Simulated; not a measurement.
**Li2: geometry and frequencies**

Wanted for Li2: geometry and frequencies.

Program: an electronic-structure code. Level of theory: the levels named in each step. These are calculated values, not measurements.

9 further runs of the same task are left out: 9 for a known fault of the program.

**1. Starting point**

Bond lengths: Li1–Li2 2.736 Å.

Structure file:

```xyz
2

Li    0.0000    0.0000   -0.2169
Li    0.0000    0.0000    2.5191
```

**2. Relaxation, B2PLYP/def2-TZVPP**

The input, input.yaml:

```yaml
crystal:
  periodic: [false, false, false]
  atoms:
    - { symbol: Li, position_ang: [0.0, 0.0, -0.21685603] }
    - { symbol: Li, position_ang: [0.0, 0.0, 2.51912603] }
basis:
  gaussian: { orbitals: def2-TZVPP }
hamiltonian:
  xc: { name: B2PLYP }
relax:
  f_tol: 0.002
  max_steps: 150
```

Command:

```bash
> dft run input.yaml --threads 1 --pin off --max-ram 2560MiB --backend cpu --events-out ev --progress --plain --runs-dir out
```

After this run come: Frequencies, B2PLYP/def2-TZVPP.

Before running it: what results should come out? Wanted: Li1–Li2 at B2PLYP/def2-TZVPP; frequencies at B2PLYP/def2-TZVPP.

The runs gave:

| quantity | value |
| --- | --- |
| Li1–Li2 at B2PLYP/def2-TZVPP | 2.719 Å |
| frequencies at B2PLYP/def2-TZVPP | 342 cm⁻¹ |

**Reading.** The geometry at B2PLYP/def2-TZVPP gives a rotational constant B of 0.65014 cm⁻¹ for the commonest isotopes; measured is 0.6726 cm⁻¹ (a printed reference work, data compilation), a miss of -3.3 %. No mode is imaginary, so the geometry is a minimum.

**Sources of the measured values.**

Li₂ (dilithium), free molecule: measured properties

In its X ¹Σg⁺ ground state, gas-phase Li₂ is held together by a single long, weak σ bond formed mainly from the two 2s electrons, and the values that follow, all from reference works, describe that bond and the response of its electrons.

The equilibrium bond length is given as 2.673 Å [10], 2.672 Å [7] and 2.67 Å [9], from spectroscopy. The rotational constant Bₑ is 0.6726 cm⁻¹ [10] or 0.672 cm⁻¹ [9], and a further work gives B as 0.67 cm⁻¹ [11]. Taken with the bond length, these constants correspond to ⁷Li₂; for ⁶Li₂ the same bond length would give a Bₑ about 17% larger.

The harmonic stretching wavenumber is 351.4 cm⁻¹ [9] or, rounded, 351 cm⁻¹ [8]. The 351.3 cm⁻¹ given for the Li–Li stretch [7] is also the harmonic constant, not the observed fundamental, and matches these. The harmonic constant is the one to set beside a calculated harmonic frequency, with the mass of ⁷Li used for both atoms.

The weakness of the bond shows in its dissociation energy. Spectroscopic data give D₀, counted from the ground vibrational level, as 8342 cm⁻¹ [5], or about 100 kJ/mol. Another compiled value is 101.0 ± 1.2 kJ/mol [6], and a third, 105 kJ/mol [4], is somewhat above the usual D₀. For comparison with calculation, D₀ is the best defined of the three, but it already includes the zero-point energy: the depth of the potential well, Dₑ, is larger by about 2 kJ/mol.

Removing one electron from the dimer takes 5.1127 ± 0.0003 eV [2], in agreement with a compiled 5.11 eV [1]. A lower figure of 4.96 eV [3] is an old value, about 0.15 eV below the other two, and is not a sound reference.

The diffuse bonding electrons also make the molecule highly polarizable. The average static dipole polarizability is 34 × 10⁻²⁴ cm³ [12], an older value, to be compared with one third of the trace of the calculated tensor.

Sources

[1] a printed reference work, on ionic radii, ionisation potentials and electron affinities
[2] a printed reference work, on gas-phase ionization energies and ion heats of formation
[3] a printed reference work, on Hartree-Fock wave functions of diatomic molecules
[4] a printed reference work, on bond dissociation and ionization energies of small molecules
[5] a printed reference work, on spectroscopic constants of ground-state diatomic molecules
[6] a printed reference work, on dissociation energies of small intermetallic molecules
[7] a printed reference work, on molecular spectroscopy data for small molecules
[8] a printed reference work, on vibrational spectra of diatomic molecules
[9] a printed reference work, on molecular orbitals and spectroscopic parameters of dimers
[10] a printed reference work, on spectroscopic constants of diatomic molecules
[11] a printed reference work, on rotational energy levels and spectroscopy of linear molecules
[12] a printed reference work, on average electric dipole polarizabilities of molecules

From a printed reference work, data compilation, for the gas of Li2: rotational constant 0.6726 cm⁻¹.

Wall-clock times with 2 atoms in the input: B2PLYP/def2-TZVPP relaxation, 5.9 s; B2PLYP/def2-TZVPP vibrational analysis, 9.4 s. They ran on one thread of Arm Neoverse N1. This isn't a like-for-like benchmark. The hosts were shared with other jobs. The program was a development build.
